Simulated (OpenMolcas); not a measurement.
# GaCl (SMILES [Cl][Ga]), step by step

Aim: the energy (HF/pc-1), then a single-point energy (CASSCF(10,10)/pc-1), then a single-point energy (CASPT2(10,10)/pc-1) of GaCl. 

The calculation is run with OpenMolcas 26.06.

**What is known from experiment.**

Q: How long is the bond?
A: Electronic spectroscopy of the gaseous diatomic gives an equilibrium length r_e of 2.2017 Å for ⁶⁹Ga³⁵Cl in its ¹Σ ground state, as compiled in a reference work [1].

Q: What is the vibrational frequency?
A: The compiled harmonic wavenumber ω_e is 365.3 cm⁻¹ for the same isotopologue and state, also from electronic spectroscopy [1]. It is the harmonic constant, not the observed fundamental.

Q: How strong is the bond?
A: The compiled dissociation energy D₀ of ⁶⁹Ga³⁵Cl is 475 kJ/mol [1]. An older compilation gives 4.9 eV [2], which is the same within rounding. A well depth calculated without spin-orbit coupling should lie above D₀ by roughly 12 kJ/mol, about 2 from zero-point energy and 10 from the spin-orbit lowering of the separated atoms.

Q: Where does the molecule absorb in the ultraviolet?
A: Molecular absorption spectrometry of the gas uses a band at 248.2 nm [2].

Q: What are the nuclear quadrupole couplings?
A: For gallium, a compiled microwave value of e²Qq is −84.7 MHz [3]; a second compilation lists the same magnitude, without the sign, for ⁶⁹Ga [4]. It is an old value and outdated: later work gives a larger magnitude, roughly 92 MHz. For chlorine, the compiled microwave value is −20 MHz [3], also old and doubtful, since later work gives a smaller magnitude.

Sources

[1] a printed reference work, on Group 13 diatomic hydrides and halides
[2] a printed reference work, on molecular absorption spectrometry of diatomic metal halides
[3] a printed reference work, on nuclear quadrupole coupling in group III compounds
[4] a printed reference work, on nuclear quadrupole resonance data for metal compounds

The runs below aren't set against these values.

### 1 The structure to begin with

The species is GaCl (2 atoms), meant as a singlet with charge 0. As SMILES, `[Cl][Ga]`. Geometry: relaxed at PBE0-D4/def2-TZVP.

Bond lengths: Cl1–Ga2 2.216 Å.

### 2 A single-point energy at HF/pc-1 (run 1)

step1.inp

```
* ClGa Hartree-Fock
&GATEWAY
Coord
2
bohr
Cl     0.00000000     0.00000000    -0.04452195
Ga     0.00000000     0.00000000     4.14258202
Basis
pc-1
Group
NoSym
&SEWARD
&SCF
PrOrbitals
1 1
```

Started as:

```sh
export MOLCAS_MEM=1860
pymolcas step1.inp > step1.log
```

Output:

```text
--- Start Module: gateway ---
[...]
--- Stop Module: gateway /rc=_RC_ALL_IS_WELL_ ---
--- Start Module: seward ---
[...]
      Basis functions           45
--- Stop Module: seward /rc=_RC_ALL_IS_WELL_ ---
--- Start Module: scf ---
[...]
       Convergence after   9 Iterations
[...]
::    Total SCF energy                              -2382.6981841904
[...]
      Total spin, S                                     0.0000000000
[...]
      Total electronic charge=   48.000000
      Total            charge=   -0.000000
[...]
      Dipole Moment (debye):
      Origin of the operator (angstrom)=    0.0000    0.0000    1.4464
                   X=  3.1072E-15               Y= -1.0234E-14               Z=  2.8040E+00           Total=  2.8040E+00
      Quadrupole Moment (debye*angstrom):
[...]
--- Stop Module: scf /rc=_RC_ALL_IS_WELL_ ---
[...]
```

It took 1.8 s on 1 thread of Arm Neoverse V1, shared host; peak memory 0.38 GiB.

### 3 The energy at CASSCF(10,10)/pc-1 (run 2)

step2.input

```
&GATEWAY
 Coord
 2
 bohr
 Cl     0.00000000     0.00000000    -0.04452195
 Ga     0.00000000     0.00000000     4.14258202
 Basis
 pc-1
 Group
 NoSym

&SEWARD

&RASSCF
 FileOrb
 $CurrDir/step1.ScfOrb
 Spin
 1
 Nactel
 10 0 0
 Inactive
 19
 Ras2
 10
 OrbListing
 Nothing
```

Started as:

```sh
export MOLCAS_MEM=1860
pymolcas step2.input > step2.log
```

Output:

```text
--- Start Module: gateway ---
[...]
--- Stop Module: gateway /rc=_RC_ALL_IS_WELL_ ---
--- Start Module: seward ---
[...]
      Basis functions           45
--- Stop Module: seward /rc=_RC_ALL_IS_WELL_ ---
--- Start Module: rasscf ---
[...]
      Number of active orbitals                 10
[...]
      Spin quantum number                      0.0
[...]
      Active orbitals                           10
[...]
      Number of CSFs                         19404
[...]
      Number of root(s) required                 1
[...]
      Convergence after 16 iterations
[...]
      printout of CI-coefficients larger than  0.05 for root  1
      energy=   -2382.774059
      conf/sym  1111111111     Coeff  Weight
             1  2222200000   0.96570 0.93258
            27  2222020000  -0.14249 0.02030
            29  2222002000  -0.14249 0.02030
           212  2022200200  -0.05369 0.00288
           307  2u2u200dd0   0.05430 0.00295
           330  2uu2200d0d   0.05430 0.00295
      Natural orbitals and occupation numbers for root  1
      sym 1:   1.998225   1.976951   1.987527   1.987527   1.912227   0.046323   0.046323   0.018242   0.013328   0.013328
      ************************************************************************************************************************
      *                                                    Final results                                                     *
[...]
::    RASSCF root number  1 Total energy:  -2382.77405879
[...]
      Total electronic charge=   48.000000
      Total            charge=   -0.000000
[...]
      Dipole Moment (debye):
      Origin of the operator (angstrom)=    0.0000    0.0000    1.4464
                   X= -2.2136E-15               Y= -3.1591E-16               Z=  2.6692E+00           Total=  2.6692E+00
      Quadrupole Moment (debye*angstrom):
[...]
--- Stop Module: rasscf /rc=_RC_ALL_IS_WELL_ ---
[...]
```

Wall time 5.7 s (1 thread of Arm Neoverse V1, shared host); peak memory 0.38 GiB.

### 4 The energy at CASPT2(10,10)/pc-1 (ipea shift 0.25 Eh, pt2 variant SS) (run 3)

step3.inp

```
>>> EXPORT MOLCAS_PRINT=2
&gateway
coord
2
bohr
Cl     0.00000000     0.00000000    -0.04452195
Ga     0.00000000     0.00000000     4.14258202
basis=pc-1
group=NoSym
&seward
&rasscf
fileorb=$CurrDir/step2.RasOrb
spin=1
nactel=10 0 0
inactive=19
ras2=10
orblisting=Nothing
&caspt2
imaginary=0.2
```

Started as:

```sh
export MOLCAS_MEM=1860
pymolcas step3.inp > step3.log
```

Output:

```text
--- Start Module: gateway ---
[...]
--- Stop Module: gateway /rc=_RC_ALL_IS_WELL_ ---
[...]
      Basis functions           45
[...]
--- Start Module: rasscf ---
[...]
      Number of active orbitals                 10
[...]
      Spin quantum number                      0.0
[...]
      Active orbitals                           10
[...]
      Number of CSFs                         19404
[...]
      Number of root(s) required                 1
[...]
      Convergence after  6 iterations
[...]
      printout of CI-coefficients larger than  0.05 for root  1
      energy=   -2382.774059
      conf/sym  1111111111     Coeff  Weight
             1  2222200000  -0.96570 0.93258
            27  2222020000   0.14248 0.02030
            29  2222002000   0.14248 0.02030
           212  2022200200   0.05369 0.00288
           307  2u2u200dd0  -0.05430 0.00295
           330  2uu2200d0d  -0.05430 0.00295
      Natural orbitals and occupation numbers for root  1
      sym 1:   1.998225   1.976950   1.987526   1.987526   1.912232   0.046321   0.046321   0.018242   0.013328   0.013328
      ************************************************************************************************************************
      *                                                    Final results                                                     *
[...]
::    RASSCF root number  1 Total energy:  -2382.77405879
[...]
      Total electronic charge=   48.000000
      Total            charge=   -0.000000
[...]
      Dipole Moment (debye):
      Origin of the operator (angstrom)=    0.0000    0.0000    1.4464
                   X= -2.2188E-15               Y= -3.1007E-16               Z=  2.6694E+00           Total=  2.6694E+00
      Quadrupole Moment (debye*angstrom):
[...]
--- Stop Module: rasscf /rc=_RC_ALL_IS_WELL_ ---
[...]
--- Start Module: caspt2 ---
[...]
      E2 (Variational):          -0.1106450530
      Total energy:           -2382.8847038390
[...]
      Reference weight:           0.95775
[...]
::    CASPT2 Root  1     Total energy:  -2382.88470384
[...]
--- Stop Module: caspt2 /rc=_RC_ALL_IS_WELL_ ---
[...]
```

Wall time 7.5 s (1 thread of Arm Neoverse V1, shared host); peak memory 0.38 GiB.

### 5 Results

```
                                                 quantity           value
                             run 1, HF/pc-1: total energy  -2382.69818 Eh
                            run 1, HF/pc-1: dipole moment          2.80 D
                              run 1, HF/pc-1: HOMO energy        -9.66 eV
                              run 1, HF/pc-1: LUMO energy         0.85 eV
                            run 1, HF/pc-1: HOMO–LUMO gap        10.51 eV
                  run 2, CASSCF(10,10)/pc-1: total energy  -2382.77406 Eh
run 2, CASSCF(10,10)/pc-1: dipole moment (CASSCF density)          2.67 D
                  run 3, CASPT2(10,10)/pc-1: total energy  -2382.88470 Eh
run 3, CASPT2(10,10)/pc-1: dipole moment (CASSCF density)          2.67 D
```
